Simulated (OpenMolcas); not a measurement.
# TM/def2-TZVP run of GeH3Br (SMILES [GeH3][Br])

Aim: the vertical ionisation energy of GeH3Br at TM/def2-TZVP, from 2 runs. 

The calculation is run with OpenMolcas 26.06.

**Experimental background.**

The values concern the free molecule in the gas phase, which has $C_{3v}$ symmetry and therefore three $a_1$ and three doubly degenerate $e$ fundamentals. A reference work on vibrational spectroscopy gives all six. The Ge–H stretches are at $2116\ \mathrm{cm^{-1}}$ ($\nu_1$, $a_1$) and $2127.0\ \mathrm{cm^{-1}}$ ($\nu_4$, $e$) [1]. The GeH$_3$ deformations follow at $833\ \mathrm{cm^{-1}}$ ($\nu_2$, $a_1$) and $871.4\ \mathrm{cm^{-1}}$ ($\nu_5$, $e$), and the GeH$_3$ rock at $578.1\ \mathrm{cm^{-1}}$ ($\nu_6$, $e$) [1]. The Ge–Br stretch is the lowest, at $305\ \mathrm{cm^{-1}}$ ($\nu_3$, $a_1$) [1]. These are observed fundamentals, not harmonic wavenumbers. The difference matters most for the two Ge–H stretches, where anharmonicity places the fundamental below the harmonic value by some tens of $\mathrm{cm^{-1}}$, more than the separation between the two modes.

For the Ge–Br bond length, one reference work gives $2.297\ \mathrm{Å}$ [2], and another gives $2.299\ \mathrm{Å}$, from microwave and infrared spectroscopy [3]. The two compiled values differ by only $0.002\ \mathrm{Å}$. They serve to check a calculated bond length to about a hundredth of an ångström, but not to decide between methods whose results differ by a few thousandths.

Sources

[1] a printed reference work, on vibrational frequencies of small polyatomic molecules
[2] a printed reference work, on bond lengths, covalent radii and electronegativity differences
[3] a printed reference work, on gas-phase molecular structures, bond lengths and angles

The runs below aren't set against these values.

## Step 1: The molecule

GeH3Br has 5 atoms, charge 0, and is taken as a singlet. As SMILES, `[GeH3][Br]`. Geometry: a GFN2-xTB relaxation, a rough one for these elements and not checked as a minimum.

Bond lengths: Ge1–Br2 2.258 Å, Ge1–H3 1.499 Å, Ge1–H4 1.499 Å, Ge1–H5 1.499 Å. Angles: Br2–Ge1–H3 107.3°, Br2–Ge1–H4 107.3°, Br2–Ge1–H5 107.3°, H3–Ge1–H4 111.6°, H3–Ge1–H5 111.6°, H4–Ge1–H5 111.6°.

## Step 2: A single-point energy at TM/def2-TZVP

job.input reads:

```
* BrGeH3 Kohn-Sham DFT
&GATEWAY
BasLib=$CurrDir
Coord
5
bohr
Ge     0.25513192     0.02507667    -0.23680158
Br    -2.86338861    -0.28207942     2.65967614
H      0.23816218     2.68373235    -1.21203254
H     -0.31722832    -1.84019640    -2.28928982
H      2.68734173    -0.58651430     1.07844780
Basis=def2-TZVP
Group=NoSym
&SEWARD
GridInput
Grid=SG1Grid
End of Grid
&SCF
KSDFT=2
1.0 MGGA_X_TM
1.0 MGGA_C_TM
PrOrbitals=1 1
```

The basis set def2-TZVP is read from a file made from the Basis Set Exchange's data (not shown).

Run with:

```bash
export MOLCAS_MEM=1860
pymolcas job.input > job.log
```

The program printed:

```text
--- Start Module: gateway ---
[...]
--- Stop Module: gateway /rc=_RC_ALL_IS_WELL_ ---
--- Start Module: seward ---
[...]
      Basis functions          114
--- Stop Module: seward /rc=_RC_ALL_IS_WELL_ ---
[...]
--- Start Module: scf ---
[...]
       Convergence after  13 Iterations
[...]
::    Total KS-DFT energy                           -4651.7820675392
[...]
      Total spin, S                                     0.0000000000
[...]
      Total electronic charge=   70.000000
      Total            charge=   -0.000000
[...]
      Dipole Moment (debye):
      Origin of the operator (angstrom)=   -0.6943   -0.0684    0.6449
                   X=  1.2018E+00               Y=  1.1846E-01               Z= -1.1084E+00           Total=  1.6392E+00
      Quadrupole Moment (debye*angstrom):
[...]
--- Stop Module: scf /rc=_RC_ALL_IS_WELL_ ---
[...]
```

Run time: 17 s. Hardware: 1 thread of Intel Xeon Platinum 8488C (Sapphire Rapids), shared host; peak memory 0.69 GiB.

## Step 3: The doublet cation at the same level

job.input reads:

```
* BrGeH3 Kohn-Sham DFT

&GATEWAY
 BASLIB = $CurrDir
 COORD
 5
 bohr
 Ge     0.25513192     0.02507667    -0.23680158
 Br    -2.86338861    -0.28207942     2.65967614
 H      0.23816218     2.68373235    -1.21203254
 H     -0.31722832    -1.84019640    -2.28928982
 H      2.68734173    -0.58651430     1.07844780
 BASIS = def2-TZVP
 GROUP = NoSym

&SEWARD
 GRIDINPUT
 Grid=SG1Grid
 End of Grid

&SCF
 UHF
 CHARGE = 1
 SPIN = 2
 KSDFT = 2
 1.0 MGGA_X_TM
 1.0 MGGA_C_TM
 PRORBITALS = 1 1
```

The basis set def2-TZVP is read from a file made from the Basis Set Exchange's data (not shown).

Run with:

```bash
export MOLCAS_MEM=1860
pymolcas job.input > job.log
```

The program printed:

```text
--- Start Module: gateway ---
[...]
--- Stop Module: gateway /rc=_RC_ALL_IS_WELL_ ---
--- Start Module: seward ---
[...]
      Basis functions          114
--- Stop Module: seward /rc=_RC_ALL_IS_WELL_ ---
[...]
--- Start Module: scf ---
[...]
       Convergence after  40 Iterations
[...]
::    Total KS-DFT energy                           -4651.3988644297
[...]
      Total spin, S                                     0.5020813872
[...]
      Total electronic charge=   69.000000
      Total            charge=    1.000000
[...]
      Dipole Moment (debye):
      Origin of the operator (angstrom)=   -0.6943   -0.0684    0.6449
                   X=  8.5709E-01               Y= -1.1705E-01               Z= -1.1190E+00           Total=  1.4144E+00
      Center of Charge (angstrom)
[...]
--- Stop Module: scf /rc=_RC_ALL_IS_WELL_ ---
[...]
```

Wall time 44 s (1 thread of Intel Xeon Platinum 8488C (Sapphire Rapids), shared host); peak memory 0.69 GiB.

## Step 4: Outcome

At TM/def2-TZVP:

```
                                          quantity           value
                      singlet GeH3Br: total energy  -4651.78207 Eh
                     singlet GeH3Br: dipole moment          1.64 D
                       singlet GeH3Br: HOMO energy        -7.10 eV
                       singlet GeH3Br: LUMO energy        -0.96 eV
                     singlet GeH3Br: HOMO–LUMO gap         6.13 eV
                      doublet cation: total energy  -4651.39886 Eh
doublet cation: HOMO energy (highest over α and β)       -13.87 eV
 doublet cation: LUMO energy (lowest over α and β)       -13.66 eV
                              doublet cation: ⟨S²⟩           0.754
vertical ionisation energy (to the doublet cation)       10.427 eV
```

Removing an electron at fixed nuclei costs 10.43 eV (1006 kJ/mol). −ε(HOMO) before ionisation, 7.10 eV, is 3.33 eV below this ionisation energy.
